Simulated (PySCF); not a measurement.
# BHLYP/cc-pVTZ run of NaF (SMILES [F][Na])

What is the vertical singlet–triplet gap of NaF at BHLYP/cc-pVTZ? Input form: a Python script.

Program for the calculation: PySCF 2.14.0.

4 further runs of the same task are left out: 4 set aside as unsound or not needed. Runs told in other sessions of the task aren't counted.

**What is known from experiment.**

All values here are compiled ones from reference works and refer to the gas-phase monomer, not to the rock-salt crystal, where the Na–F distance is much longer, nor to the dimer Na₂F₂, which is also present in the vapour. They serve as general benchmarks rather than fine tests.

Structural measurements give the equilibrium Na–F distance, listed as 192.6 pm [2] and as 1.93 Å [1]; the second agrees with the first after rounding.

Vibrational spectroscopy gives a harmonic stretching wavenumber of 536 cm⁻¹ for the gas-phase molecule [7]. Another compilation has 536.1 cm⁻¹ and calls it the fundamental [2], but this too is most probably the harmonic constant. The distinction matters for a calculation, because anharmonicity places the fundamental of NaF below its harmonic wavenumber by roughly 7 cm⁻¹, far more than the last digit quoted.

Electrical measurements give the dipole moment, which is large, as expected for a strongly ionic molecule. The compiled magnitudes are 8.12 D [1] and 8.16 D [6], with a further entry of 27.22 × 10⁻³⁰ C m [2], which is equivalent to the higher of the two. The difference of 0.04 D, or about half a per cent, is probably not scatter: the lower value appears to refer to the equilibrium distance and the higher to the vibrational ground state.

Thermochemical data give the enthalpy of formation of the gas from the elements as −69.2 kcal/mol at 298.15 K [8]; this is an old compiled value. For the energy needed to break the bond, the tabulated figures are 113.9 kcal/mol [4], 114.5 kcal/mol [5] and 115 kcal/mol [3]. These three span 1.1 kcal/mol, or about one per cent of the bond energy.

Sources

[1] a printed reference work, on thermodynamic properties and molecular dipole moments tables
[2] a printed reference work, on ionic bonding in gas-phase alkali halide molecules
[3] a printed reference work, on lone pairs, electronegativity and diatomic bond energies
[4] a printed reference work, on bonding in heteronuclear diatomic molecules
[5] a printed reference work, on polar covalence and bond energies of gaseous halides
[6] a printed reference work, on bond lengths and dipole moments of small molecules
[7] a printed reference work, on vibrational frequencies versus valence and coordination number
[8] a printed reference work, on thermodynamic tables of gaseous halides and elements

This is context; the session makes no direct comparison.

### Step 1. The structure to begin with

NaF: 2 atoms, total charge 0, spin state singlet. SMILES: `[F][Na]`. The coordinates come from a PBE0-D4/def2-TZVP relaxation.

Bond lengths: F1–Na2 1.922 Å.

### Step 2. A single-point energy at BHLYP/cc-pVTZ

The input, start.xyz:

```xyz
2

F     -0.804100     0.240100    -0.422400
Na     0.833600    -0.300300     0.426500
```

The input, calc.py:

```python
from pyscf import gto, dft

mol = gto.Mole()
mol.atom = 'start.xyz'
mol.max_memory = 1860
mol.verbose = 3
mol.spin = 0
mol.charge = 0
mol.basis = 'cc-pvtz'
mol.build()

myscf = dft.RKS(mol)
myscf.xc = 'bhandhlyp'
myscf.grids.level = 5
myscf.conv_tol = 1e-10
myscf.kernel()
if not myscf.converged:
    myscf = myscf.newton().run(myscf.mo_coeff, myscf.mo_occ)

energy = myscf.e_tot
print('E(%s) = %.9f' % ('BHLYP', energy))
```

Run with:

```sh
$ OMP_NUM_THREADS=1 python calc.py
```

Standard output:

```text
converged SCF energy = -262.170388540255
E(BHLYP) = -262.170388540
```

Run time: 3.9 s. Hardware: 1 thread of Arm Neoverse V1, shared host; peak memory 0.29 GiB.

### Step 3. The triplet at the same level

The input, input.py:

```python
from pyscf import gto, dft

system = gto.Mole()
system.atom = '''
F     -1.519529     0.453723    -0.798220
Na     1.575276    -0.567485     0.805968
'''
system.basis = 'cc-pvtz'
system.spin = 2
system.max_memory = 1860
system.charge = 0
system.unit = 'bohr'
system.verbose = 3
system.build()

ks = dft.UKS(system)
ks.xc = 'bhandhlyp'
ks.conv_tol = 1e-10
ks.grids.level = 5
ks.kernel()
if not ks.converged:
    ks = ks.newton().run(ks.mo_coeff, ks.mo_occ)

energy = ks.e_tot
print('E(%s) = %.9f' % ('BHLYP', energy))
```

Run with:

```sh
$ OMP_NUM_THREADS=1 python input.py
```

Standard output:

```text
WARN: HOMO -0.0810573006532298 >= LUMO -0.576507399366879

WARN: HOMO -0.137958786448166 >= LUMO -0.273117849362311

WARN: HOMO -0.136021477178801 >= LUMO -0.231370803346618

WARN: HOMO -0.135379893209102 >= LUMO -0.235519285770039

WARN: HOMO -0.135160548713674 >= LUMO -0.235161663514036

WARN: HOMO -0.135106951442376 >= LUMO -0.23506612119645

WARN: HOMO -0.135110765282544 >= LUMO -0.23507069734462

WARN: HOMO -0.135111222662456 >= LUMO -0.235074665631657

WARN: HOMO -0.135111492395852 >= LUMO -0.235075247435978

WARN: HOMO -0.135111540536377 >= LUMO -0.235075463105465

converged SCF energy = -261.990501943382  <S^2> = 2.0020948  2S+1 = 3.0013962
E(BHLYP) = -261.990501943
```

Run time: 6 s. Hardware: 1 thread of Arm Neoverse V1, shared host; peak memory 0.3 GiB.

### Step 4. Outcome

At BHLYP/cc-pVTZ:

```
                                        quantity          value
                           singlet: total energy  -262.17039 Eh
                          singlet: dipole moment         8.10 D
                            singlet: HOMO energy       -8.50 eV
                            singlet: LUMO energy       -1.23 eV
                          singlet: HOMO–LUMO gap        7.27 eV
                           triplet: total energy  -261.99050 Eh
                          triplet: dipole moment         1.97 D
     triplet: HOMO energy (highest over α and β)       -3.68 eV
                                   triplet: ⟨S²⟩          2.002
vertical energy of the triplet above the singlet       4.895 eV
```

At this shape the triplet lies 4.89 eV (472 kJ/mol) above the singlet.
